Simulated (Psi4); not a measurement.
# NaI (Sodium Iodide): CCSD(T)/def2-SVP (density fitting with def2-universal-jkfit, core potential, sweep point 3)

What is the vertical singlet–triplet gap of NaI (Sodium Iodide) at CCSD(T)/def2-SVP (density fitting with def2-universal-jkfit, core potential, sweep point 3)? The job is set up through a Python script.

The calculation is run with Psi4 1.11.

2 further runs of the same task are left out: 2 set aside as unsound or not needed.

**What is known from experiment.**

The values below are for the diatomic molecule in the gas phase and come from reference works; they suit a general comparison better than a fine test.

The equilibrium bond length $R_e$ is $2.711\ \text{Å}$ [7]. The electric dipole moment is $9.236\ \mathrm{D}$ [5], also given as $9.24\ \mathrm{D}$ [4]. The nuclear quadrupole coupling of $^{127}\mathrm{I}$ has a magnitude of $259.87\ \mathrm{MHz}$ [8]; this is an old value, and later measurements differ from it slightly.

The dissociation energy $D_0$, counted from the vibrational ground state, is $3.00\ \mathrm{eV}$ [7]. Another compilation gives the bond energy as $297\ \mathrm{kJ\,mol^{-1}}$ [6], or about $3.1\ \mathrm{eV}$. Spin-orbit coupling in the free iodine atom lowers the dissociation limit by about $0.3\ \mathrm{eV}$, so a calculation without it gives too strong a bond. Zero-point motion matters far less, placing $D_0$ only about $0.02\ \mathrm{eV}$ below the well depth.

The first ionisation energy is listed as $7.64\ \mathrm{eV}$ [3]. An appearance potential of $8.7 \pm 0.3\ \mathrm{eV}$ for the parent ion $\mathrm{NaI^+}$, measured on the vapour [2], is an old result from linear extrapolation and lies about $1\ \mathrm{eV}$ above the photoionisation threshold; the lower value is therefore preferred. The electron affinity of the molecule is $0.865 \pm 0.01\ \mathrm{eV}$ [1].

Sources

[1] a printed reference work, on electron affinities of molecules and radicals
[2] a printed reference work, on appearance potentials of alkali halide vapours
[3] a printed reference work, on ionisation energies of gas-phase atoms and small molecules
[4] a printed reference work, on molecular shape, bond polarity and dipole moments
[5] a printed reference work, on electric dipole moments of small molecules
[6] a printed reference work, on melting points, boiling points and bond dissociation energies
[7] a printed reference work, on ionic bonding in alkali halide molecules
[8] a printed reference work, on nuclear quadrupole coupling in diatomic halides

This is context; the session makes no direct comparison.

## 1. Starting point

The species is NaI (2 atoms), meant as a singlet with charge 0. As SMILES, `[Na][I]`. Geometry: a GFN2-xTB relaxation, a rough one for these elements and not checked as a minimum.

Bond lengths: Na1–I2 2.803 Å.

## 2. A single-point energy at CCSD(T)/def2-SVP (density fitting with def2-universal-jkfit, core potential, sweep point 3)

Input file ina.py:

```python
import psi4

psi4.set_memory(1600000000)
psi4.set_num_threads(1)
psi4.core.set_output_file('run.log', False)

mol = psi4.geometry("""
Na     0.000000     0.000000     0.000000
I      0.000000     0.000000     2.803120
units angstrom
symmetry c1
""")

psi4.set_options(dict(puream=True, scf_type='df', num_frozen_docc=5, df_basis_scf='def2-universal-jkfit'))

result = psi4.energy("ccsd(t)/def2-SVP")
print(f'total energy {result:.8f} hartree = {result * 27.211386:.5f} eV')
```

Launch:

```console
$ python ina.py
```

run.log:

```text
[...]
    !!!  WARNING: ECP capability is in beta. Please check occupations closely.  !!!
[...]
  Running in c1 symmetry.
[...]
  Nuclear repulsion =   51.914913715520569
[...]
  Multiplicity = 1
[...]
  Nalpha       = 18
  Nbeta        = 18
[...]
    Number of basis functions: 41
[...]
   @DF-RHF iter   1:  -458.38771784171905   -3.63107e+00   1.11479e-02 ADIIS/DIIS
[...]
   @DF-RHF iter  10:  -458.53164609288831   -1.59162e-12   2.29812e-09 DIIS
[...]
    Orbital Energies [Eh]
    ---------------------
    Doubly Occupied:
       1A    -40.529459     2A     -7.635351     3A     -5.485439
       4A     -5.482865     5A     -5.482865     6A     -2.851296
       7A     -2.179367     8A     -2.178307     9A     -2.178307
      10A     -2.175779    11A     -2.175779    12A     -1.575174
      13A     -1.575174    14A     -1.574283    15A     -0.783167
      16A     -0.314210    17A     -0.294945    18A     -0.294945
[...]
  @DF-RHF Final Energy:  -458.53164609288831
   => Energetics <=
    Nuclear Repulsion Energy =             51.9149137155205693
    One-Electron Energy =                -851.3597021774246514
    Two-Electron Energy =                 340.9131423690157590
    Total Energy =                       -458.5316460928883089
[...]
 Multipole Moments:
 ------------------------------------------------------------------------------------
     Multipole            Electronic (a.u.)      Nuclear  (a.u.)        Total (a.u.)
 ------------------------------------------------------------------------------------
 L = 1.  Multiply by 2.5417464519 to convert [e a0] to [Debye]
 Dipole X            :          0.0000000            0.0000000            0.0000000
 Dipole Y            :          0.0000001            0.0000000            0.0000001
 Dipole Z            :         25.0628215          -29.0206525           -3.9578310
 Magnitude           :                                                    3.9578310
[...]
      * MP2 total energy                      = -458.655366163215717
[...]
      * CCSD total energy                     = -458.662692660716402
[...]
      * CCSD(T) total energy                  = -458.664727094891703
```

On the terminal:

```text
total energy -458.66472709 hartree = -12480.90293 eV
```

Wall time 4.8 s (1 thread of Intel Xeon 6975P-C (Granite Rapids), shared host); peak memory 0.21 GiB.

## 3. The triplet at the same level

Input file run.py:

```python
import psi4

psi4.set_memory('1600 MB')
psi4.set_num_threads(1)
psi4.core.set_output_file('ina.out', False)

molecule = psi4.geometry("""
0 3
Na     0.000000     0.000000     0.000000
I      0.000000     0.000000     2.803120
symmetry c1
""")

psi4.set_options({
    'basis': 'def2-SVP',
    'reference': 'uhf',
    'puream': True,
    'scf_type': 'df',
    'num_frozen_docc': 5,
    'df_basis_scf': 'def2-universal-jkfit',
    'maxiter': 150,
})

result = psi4.energy('ccsd(t)')
print(f'total energy {result:.8f} hartree = {result * 27.211386:.5f} eV')
```

Launch:

```console
$ python run.py
```

ina.out:

```text
[...]
    !!!  WARNING: ECP capability is in beta. Please check occupations closely.  !!!
[...]
  Running in c1 symmetry.
[...]
  Nuclear repulsion =   51.914913715520569
[...]
  Multiplicity = 3
[...]
  Nalpha       = 19
  Nbeta        = 17
[...]
    Number of basis functions: 41
[...]
   @DF-UHF iter   1:  -458.34089709647446   -3.58425e+00   7.59136e-03 ADIIS/DIIS
[...]
   @DF-UHF iter  17:  -458.42325151931578   -1.13687e-13   2.90043e-09 DIIS
[...]
   @S^2 Observed:                2.005953756E+00
[...]
    Orbital Energies [Eh]
    ---------------------
    Alpha Occupied:
       1A    -40.470575     2A     -7.806042     3A     -5.670257
       4A     -5.646501     5A     -5.645018     6A     -2.800998
       7A     -2.360358     8A     -2.354317     9A     -2.353036
      10A     -2.334267    11A     -2.334139    12A     -1.523176
      13A     -1.521194    14A     -1.520911    15A     -0.970312
      16A     -0.498240    17A     -0.458039    18A     -0.440686
      19A     -0.156178
    Alpha Virtual:
      20A      0.060134    21A      0.065583    22A      0.090586
      23A      0.136935    24A      0.319496    25A      0.331939
[...]
  @DF-UHF Final Energy:  -458.42325151931578
   => Energetics <=
    Nuclear Repulsion Energy =             51.9149137155205693
    One-Electron Energy =                -847.8234436275347434
    Two-Electron Energy =                 337.4852783926983761
    Total Energy =                       -458.4232515193157838
  UHF NO Occupations:
  HONO-2 :   17  A 1.9971847
  HONO-1 :   18  A 1.0000000
[...]
 Multipole Moments:
 ------------------------------------------------------------------------------------
     Multipole            Electronic (a.u.)      Nuclear  (a.u.)        Total (a.u.)
 ------------------------------------------------------------------------------------
 L = 1.  Multiply by 2.5417464519 to convert [e a0] to [Debye]
 Dipole X            :         -0.0000028            0.0000000           -0.0000028
 Dipole Y            :         -0.0000002            0.0000000           -0.0000002
 Dipole Z            :         30.6258682          -29.0206525            1.6052157
 Magnitude           :                                                    1.6052157
[...]
      * MP2 total energy                      = -458.525910831360363
[...]
      * CCSD total energy                     = -458.537432123026747
[...]
      * CCSD(T) total energy                     = -458.539003384702312
```

Standard output:

```text
total energy -458.53900338 hartree = -12477.48182 eV
```

It took 7.2 s on 1 thread of Intel Xeon 6975P-C (Granite Rapids), shared host; peak memory 0.21 GiB.

## 4. Results

Level: CCSD(T)/def2-SVP (density fitting with def2-universal-jkfit, core potential, sweep point 3), 5 core orbitals frozen.

```
                                                           quantity          value
                                              singlet: total energy  -458.66473 Eh
                       singlet: HOMO energy (Hartree–Fock orbitals)       -8.03 eV
                       singlet: LUMO energy (Hartree–Fock orbitals)       -0.45 eV
                     singlet: HOMO–LUMO gap (Hartree–Fock orbitals)        7.57 eV
               singlet: correlation energy (5 core orbitals frozen)     -133.1 mEh
                                            singlet: (T) correction      -2.03 mEh
                                             singlet: T1 diagnostic          0.005
                                              triplet: total energy  -458.53900 Eh
triplet: HOMO energy (Hartree–Fock orbitals) (highest over α and β)       -4.25 eV
 triplet: LUMO energy (Hartree–Fock orbitals) (lowest over α and β)       -2.52 eV
               triplet: correlation energy (5 core orbitals frozen)     -115.7 mEh
                                            triplet: (T) correction      -1.57 mEh
                         triplet: ⟨S²⟩ of the reference determinant          2.006
                                             triplet: T1 diagnostic          0.009
                   vertical energy of the triplet above the singlet       3.421 eV
```

**Reading.** At this shape the triplet lies 3.42 eV (330 kJ/mol) above the singlet. The triples (singlet) make up 1.5 % of the correlation energy. The triples (triplet) make up 1.4 % of the correlation energy.
